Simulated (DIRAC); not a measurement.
**PBE0/dyall-v3z (sfX2C, uncontracted yes) run of ClF (SMILES FCl)**

We compute a point of an energy scan of ClF. 

Program for the calculation: DIRAC 26.1 (patched).

16 further runs of the same task are left out: 16 set aside as unsound or not needed.

**Experimental background.**

These values for the free ClF molecule come from reference works and suit a general check of a calculation better than a fine test.

The equilibrium Cl–F distance is given as $1.63$ Å [4], and a second compilation has $1.6281$ Å [5]. The two agree on rounding, and the equilibrium distance can be set directly beside a computed energy minimum.

For the bond dissociation energy, the compiled values are $61.0$ kcal/mol at 298 K [1], $60.5$ kcal/mol [2] and $60.3$ kcal/mol [3], a span of $0.7$ kcal/mol. A static bond energy computed without spin-orbit coupling lies above the 0 K dissociation energy by roughly 2 kcal/mol, about half of it zero-point energy and half the spin-orbit lowering of the free atoms, while the 298 K enthalpy is itself roughly 1 kcal/mol above the 0 K value.

The formation enthalpies agree less well. At 298 K one compilation gives $-13.5$ kcal/mol [10] and another $-50.3$ kJ/mol [11], or about $-12$ kcal/mol; an old value for 0 K is $-12.12 \pm 0.6$ kcal/mol [9]. The quantity hardly changes between these temperatures, so all three can be compared. Taken with the well-known enthalpies of the free atoms, the 298 K bond energy implies about $-13$ kcal/mol, which favours the more negative figure; the other two are doubtful.

The dipole moment is $0.88$ D [4] or $0.89$ D [6], which tests the magnitude of a computed dipole to about a hundredth of a debye.

The quadrupole coupling constant $eqQ$ of $^{35}$Cl is $-146.0$ MHz [8], and the same magnitude appears unsigned in another compilation [7]. A computed field gradient at chlorine must first be converted with a nuclear quadrupole moment, whose adopted value affects the comparison.

Sources

[1] a printed reference work, on bond dissociation energies of gaseous molecules
[2] a printed reference work, on bond properties of heteronuclear diatomic molecules
[3] a printed reference work, on bond lengths and energies of heteronuclear diatomics
[4] a printed reference work, on bond lengths and dipole moments of small molecules
[5] a printed reference work, on bond force constants and lengths of diatomic molecules
[6] a printed reference work, on preparation and properties of halogen fluorides
[7] a printed reference work, on nuclear quadrupole coupling in diatomic halides
[8] a printed reference work, on nuclear quadrupole coupling constants in molecules
[9] a printed reference work, on enthalpies of formation of small gas molecules
[10] a printed reference work, on thermodynamic properties of gaseous interhalogen compounds
[11] a printed reference work, on standard thermodynamic properties of inorganic substances

This is context; the session makes no direct comparison.

## (1) The structure to begin with

The species is ClF (2 atoms), meant as a singlet with charge 0. SMILES: `FCl`.

Bond lengths: F1–Cl2 1.740 Å.

## (2) A point of an energy scan at PBE0/dyall-v3z (sfX2C, uncontracted yes)

ClF.xyz

```xyz
2
geometry
F       0.00000000      0.00000000      0.00000000
Cl      0.00000000      0.00000000      1.74044559
```

job.inp

```
# scan
**DIRAC
.TITLE
 ClF sfX2C PBE0
.WAVE FUNCTION
**HAMILTONIAN
.X2C
.SPINFREE
.DFT
PBE0
**INTEGRALS
*READIN
.UNCONTRACT
**GRID
.ULTRAFINE
**WAVE FUNCTION
.SCF
**MOLECULE
*BASIS
.DEFAULT
dyall.v3z
**END OF INPUT
```

The run is started by

```
pam --inp=job.inp --mol=ClF.xyz --noarch --mw=163 --aw=368
```

What it wrote:

```text
SCF - CYCLE
                                   -----------

* Convergence on norm of error vector (gradient).
  Desired convergence:1.000D-07
  Allowed convergence:1.000D-06

* ERGVAL - convergence in total energy
* FCKVAL - convergence in maximum change in total Fock matrix
* EVCVAL - convergence in error vector (gradient)
--------------------------------------------------------------------------------------------------------------------------------
           Energy               ERGVAL    FCKVAL    EVCVAL      Conv.acc    CPU          Integrals
--------------------------------------------------------------------------------------------------------------------------------
It.    1    -277.6024762107      0.00D+00  0.00D+00  0.00D+00               0.02701701s   Atom. scrpot
It.    2    -561.1828163168      2.84D+02 -2.23D+01  3.60D+00               0.64500000s   LL
It.    3    -561.0595870466     -1.23D-01 -8.83D-01  1.12D+00   DIIS   2    0.48100000s   LL
It.    4    -560.8064378835     -2.53D-01  1.35D+00  1.70D+00   DIIS   3    0.47700000s   LL
It.    5    -561.2896727051      4.83D-01 -7.81D-01  1.07D-01   DIIS   4    0.47600000s   LL
It.    6    -561.2923717272      2.70D-03 -4.83D-02  3.44D-02   DIIS   5    0.47400000s   LL
It.    7    -561.2926453581      2.74D-04 -4.93D-03  6.61D-03   DIIS   6    0.47000000s   LL
It.    8    -561.2926528894      7.53D-06  2.85D-03  1.12D-03   DIIS   7    0.46800000s   LL
It.    9    -561.2926531114      2.22D-07  5.01D-04  1.67D-04   DIIS   8    0.46500000s   LL
It.   10    -561.2926531141      2.66D-09 -6.30D-05  3.93D-05   DIIS   9    0.45900000s   LL
It.   11    -561.2926531144      3.07D-10  1.39D-05  3.59D-06   DIIS   9    0.45600000s   LL
It.   12    -561.2926531144     -4.21D-12  1.18D-06  4.59D-07   DIIS   9    0.44800000s   LL
It.   13    -561.2926531144     -8.07D-12  1.59D-07  1.08D-07   DIIS   9    0.43900000s   LL
It.   14    -561.2926531143     -2.59D-11  3.99D-08  4.37D-09   DIIS   9    0.42900000s   LL
--------------------------------------------------------------------------------------------------------------------------------
* Convergence after   14 iterations.
      No 2-ints    :    0.02700000s
      LL           :    0.47592308s

                                   TOTAL ENERGY
                                   ------------

   Charge of molecule : 0

   Electronic energy                        :    -607.81183974011014

   Other contributions to the total energy
   Nuclear repulsion energy                 :      46.51918662578358

   Sum of all contributions to the energy
   Total energy                             :    -561.29265311432653

                                   Eigenvalues
                                   -----------

* Boson symmetry A1
  * Closed shell, f = 1.0000
   -102.1541927191  ( 2)       -24.8466651114  ( 2)        -9.6807113709  ( 2)        -7.3598205843  ( 2)        -1.2480375497  ( 2)
     -0.8737035024  ( 2)        -0.5396929901  ( 2)
  * Virtual eigenvalues, f = 0.0000
     -0.1551724369  ( 2)         0.2191355883  ( 2)         0.2260470452  ( 2)         0.3341635893  ( 2)         0.4190445785  ( 2)
      0.5826747833  ( 2)         0.8573778634  ( 2)         1.4998445716  ( 2)         1.6908376201  ( 2)         1.7760683741  ( 2)
      1.7830483975  ( 2)         1.8202849866  ( 2)         1.9114363311  ( 2)         2.1314083050  ( 2)         2.2324971797  ( 2)
      3.1184060644  ( 2)         3.6573745792  ( 2)         5.3903021107  ( 2)         5.5406685800  ( 2)         6.7301732719  ( 2)
      6.9172480063  ( 2)         7.8108987715  ( 2)         8.1647615722  ( 2)         8.9055208304  ( 2)        11.5551280064  ( 2)
     16.0168814507  ( 2)        17.7984723493  ( 2)        27.0096539005  ( 2)        35.5872787320  ( 2)        48.2819416653  ( 2)
     51.3799065889  ( 2)        83.6940512267  ( 2)       101.1257608971  ( 2)       144.3738187639  ( 2)       159.9655053328  ( 2)
    236.5336104831  ( 2)       276.1010061877  ( 2)       418.4550204614  ( 2)       619.3650186949  ( 2)       661.5662906584  ( 2)
    749.0980822963  ( 2)      1328.6729111708  ( 2)      1553.0885015154  ( 2)      2058.9867180083  ( 2)      3790.1288423526  ( 2)
   5118.1006776369  ( 2)      5730.0474067568  ( 2)      8963.3206660903  ( 2)     15808.6933025187  ( 2)     20314.2390487762  ( 2)
  43077.2196003129  ( 2)     44353.2285275506  ( 2)     96406.0082065633  ( 2)    127257.0342290047  ( 2)    221484.4973266722  ( 2)
 605436.9390790202  ( 2)

* Boson symmetry B1
  * Closed shell, f = 1.0000
     -7.3421272784  ( 2)        -0.4895486274  ( 2)        -0.3600269662  ( 2)
  * Virtual eigenvalues, f = 0.0000
      0.2426133663  ( 2)         0.3303187200  ( 2)         0.4902771758  ( 2)         1.4076439209  ( 2)         1.6096044805  ( 2)
      1.7703198292  ( 2)         1.8858543814  ( 2)         2.0627507245  ( 2)         2.5859009495  ( 2)         5.3594279743  ( 2)
      5.5281271706  ( 2)         6.7525307063  ( 2)         6.7823340412  ( 2)         8.3151134859  ( 2)        15.9703974642  ( 2)
     17.7010361400  ( 2)        48.2343578848  ( 2)        51.3121929841  ( 2)       144.3187734918  ( 2)       159.9238953244  ( 2)
    418.4077605636  ( 2)       661.5324511564  ( 2)      1328.6365752248  ( 2)      5118.0790642969  ( 2)

* Boson symmetry B2
  * Closed shell, f = 1.0000
     -7.3421272784  ( 2)        -0.4895486274  ( 2)        -0.3600269662  ( 2)
  * Virtual eigenvalues, f = 0.0000
      0.2426133663  ( 2)         0.3303187200  ( 2)         0.4902771758  ( 2)         1.4076439209  ( 2)         1.6096044805  ( 2)
      1.7703198292  ( 2)         1.8858543814  ( 2)         2.0627507245  ( 2)         2.5859009495  ( 2)         5.3594279743  ( 2)
      5.5281271706  ( 2)         6.7525307063  ( 2)         6.7823340412  ( 2)         8.3151134859  ( 2)        15.9703974642  ( 2)
     17.7010361400  ( 2)        48.2343578848  ( 2)        51.3121929841  ( 2)       144.3187734918  ( 2)       159.9238953244  ( 2)
    418.4077605636  ( 2)       661.5324511564  ( 2)      1328.6365752248  ( 2)      5118.0790642969  ( 2)

* Boson symmetry A2
  * Virtual eigenvalues, f = 0.0000
      0.4190445785  ( 2)         1.7830483977  ( 2)         1.9114363318  ( 2)         2.1314083056  ( 2)         6.7301732723  ( 2)
      8.1647616005  ( 2)

* Occupation in fermion symmetry E1
  * Inactive orbitals
      A1   A1   A1   A1   B2   B1   A1   A1   A1   B2   B1   B1   B2
  * Virtual orbitals
      A1   A1   A1   B2   B1   B1   B2   A1   A1   A2   B2   B1   A1   A1   B1   B2   A1   B1
      B2   A1   B1   B2   A1   A1   A2   A1   B1   B2   A1   A2   B2   B1   A1   A2   A1   B1
      B2   A1   A1   B2   B1   A1   B1   B2   A1   A1   A2   B1   B2   B1   B2   A1   A1   A1
      A2   B2   B1   A1   A1   B2   B1   A1   B1   B2   A1   A1   A1   B2   B1   A1   B1   B2
      A1   A1   A1   B1   B2   A1   B2   B1   A1   A1   A1   B1   B2   A1   A1   B2   B1   A1
      A1   B1   B2   A1   A1   A1   A1   B1   B2   A1   A1   A1   A1   A1   A1   A1   A1   A1
      A1   A1

* Occupation of subblocks
                       E1 :  A1   B1   B2   A2
  closed shells (f=1.0000):    7    3    3    0
 virtual shells (f=0.0000):   56   24   24    6
tot.num. of pos.erg shells:   63   27   27    6

* HOMO - LUMO gap:

    E(LUMO) :    -0.15517244 au (symmetry A1 )
  - E(HOMO) :    -0.36002697 au (symmetry B2 )
  ------------------------------------------
    gap     :     0.20485453 au

 * Closing HDF5 checkpoint file
    - Checkpoint file contains all required data, can be used for restarts
    - Checkpoint file closed

*****************************************************
********** E N D   of   D I R A C  output  **********
*****************************************************

>>>> Total WALL time used in DIRAC: 7s
```

Wall time 6.6 s (1 thread of Arm Neoverse V1, shared host); peak memory 0.076 GiB.

## (3) What came out

At PBE0/dyall-v3z (sfX2C, uncontracted yes):

| quantity | value |
| --- | --- |
| total energy | -561.29265 Eh |
| HOMO energy | -9.80 eV |
| LUMO energy | -4.22 eV |
| HOMO–LUMO gap | 5.57 eV |
